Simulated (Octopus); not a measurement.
# P2 (diphosphorus), step by step

Aim: energy and forces (PZ81 LDA), then the polarisability (PZ81 LDA) of P2 (diphosphorus). 

The results are computed with Octopus 16.4.

20 further runs of the same task are left out: 5 that didn't finish, 15 set aside as unsound or not needed.

**Experimental background.**

Diphosphorus, P₂: measured properties of the free molecule

All the values here are for P₂ in the gas and are taken from reference works.

Spectroscopy gives the geometry and the vibration of the molecule in its electronic ground state, X ¹Σg⁺. Ultraviolet spectroscopy puts the equilibrium P–P distance at 1.8931 Å [8]. Other compiled equilibrium distances are 1.8939 Å [5] and 1.89 Å [7], so the two more closely quoted lengths differ by 0.0008 Å. The harmonic vibrational constant ωₑ is given as 780.89 cm⁻¹ [5] and 780.8 cm⁻¹ [7]. Both are harmonic constants, to be compared with a calculated harmonic frequency; the observed fundamental lies a few cm⁻¹ lower because the bond is anharmonic.

Ionisation of the neutral molecule requires 10.53 eV [9] or 10.56 eV [7], a difference of 0.03 eV.

For dissociation into two phosphorus atoms, the energy D₀ of the ground state is 5.031 eV [5]. A second compilation gives a dissociation energy of 5.03 eV [6], and a third gives a P–P bond energy of 117 kcal/mol [4], or about 5.1 eV. D₀ is counted from the lowest vibrational level, so the well depth from a static calculation has to be reduced by the zero-point energy, about 0.05 eV, before the two are compared.

Thermochemical data give the enthalpy of formation of the gas from white phosphorus. The compiled values are 144.0 ± 2 kJ/mol at 298.15 K [3] and 143.65 ± 2.1 kJ/mol [1], which agree well within their uncertainties. An older value, 33.82 kcal/mol at 298.15 K [2], is lower by roughly 2 kJ/mol. White phosphorus is not the most stable form of the element, and a calculation that takes black phosphorus as its reference should give a larger enthalpy of formation.

Sources

[1] a printed reference work, on standard thermodynamic properties of minerals and elements
[2] a printed reference work, on heats and free energies of formation of compounds
[3] a printed reference work, on standard thermochemical values of elements and compounds
[4] a printed reference work, on lone pairs, electronegativity and diatomic bond energies
[5] a printed reference work, on spectroscopic constants of diatomic molecules
[6] a printed reference work, on electron affinities and diatomic molecule dissociation energies
[7] a printed reference work, on atomic polarizabilities and spectroscopic constants of diatomic molecules
[8] a printed reference work, on gas-phase molecular structures of inorganic molecules
[9] a printed reference work, on ionic radii, ionisation potentials and electron affinities

This is context; the session makes no direct comparison.

## 1. Starting point

P2: 2 atoms, total charge 0, spin state singlet. As SMILES, `P#P`. The bond length is the measured one.

Bond lengths: P1–P2 1.893 Å.

## 2. Energy and forces at PZ81 LDA (scalar, in the pseudopotentials, hgh_lda potentials, box margin 6 angstrom, extra states 0, grid spacing 0.2 angstrom, mix field default) (run 1)

geometry.xyz

```xyz
2

P      0.000000     0.000000    -0.946700
P      0.000000     0.000000     0.946700
```

On the command line:

```console
OMP_NUM_THREADS=1 octopus > gs.log
```

Log:

```text
Version                : 16.4
[... 118 lines left out ...]
Converged eigenvectors: 0
#  State  Eigenvalue [eV]  Occupation    Error
[... 9 lines left out ...]
Converged eigenvectors: 0
#  State  Eigenvalue [eV]  Occupation    Error
[... 55 lines left out ...]
Converged eigenvectors: 0
#  State  Eigenvalue [eV]  Occupation    Error
[... 9 lines left out ...]
Converged eigenvectors: 0
#  State  Eigenvalue [eV]  Occupation    Error
[... 6 lines left out ...]
Info: SCF converged in   19 iterations
[... 1 line left out ...]
**   Some of the states are not fully converged!
[... 1 line left out ...]
Octopus emitted 2 warnings.
```

It took 12 s on 1 thread of Intel Xeon Platinum 8259CL at 2.50GHz (Skylake/Cascade Lake), shared host; peak memory 0.12 GiB.

## 3. The response to a field at PZ81 LDA (scalar, in the pseudopotentials, hgh_lda potentials, box margin 6 angstrom, extra states 0, frequencies ev (0) eV, grid spacing 0.2 angstrom) (run 2)

geometry.xyz is that of step 2.

On the command line:

```console
OMP_NUM_THREADS=1 octopus > em_resp.log
```

Log:

```text
Version                : 16.4
[... 87 lines left out ...]
** Warning:
[... 11 lines left out ...]
** Warning:
[... 9 lines left out ...]
** Warning:
[... 1 line left out ...]
** Warning:
[... 1 line left out ...]
** Warning:
[... 103 lines left out ...]
Info: SCF for response converged in   10 iterations.
[... 103 lines left out ...]
Info: SCF for response converged in   10 iterations.
[... 143 lines left out ...]
Info: SCF for response converged in   14 iterations.
[... 2 lines left out ...]
Octopus emitted 3 warnings.
[... 3 lines left out ...]
  or contact the octopus developers for details.
```

Run time: 23 s. Hardware: 1 thread of Intel Xeon Platinum 8259CL at 2.50GHz (Skylake/Cascade Lake), shared host; peak memory 0.16 GiB.

## 4. Results

```
                                   quantity         value
              run 1, PZ81 LDA: total energy  -13.15800 Eh
             run 1, PZ81 LDA: dipole moment        0.00 D
               run 1, PZ81 LDA: HOMO energy      -7.23 eV
  run 1, PZ81 LDA: largest force on an atom    0.431 eV/Å
run 2, PZ81 LDA: mean static polarisability    50.9 bohr³
```

In words: The largest force (run 1, PZ81 LDA) is 0.43 eV/Å: the shape isn't a stationary point for this species at this level.
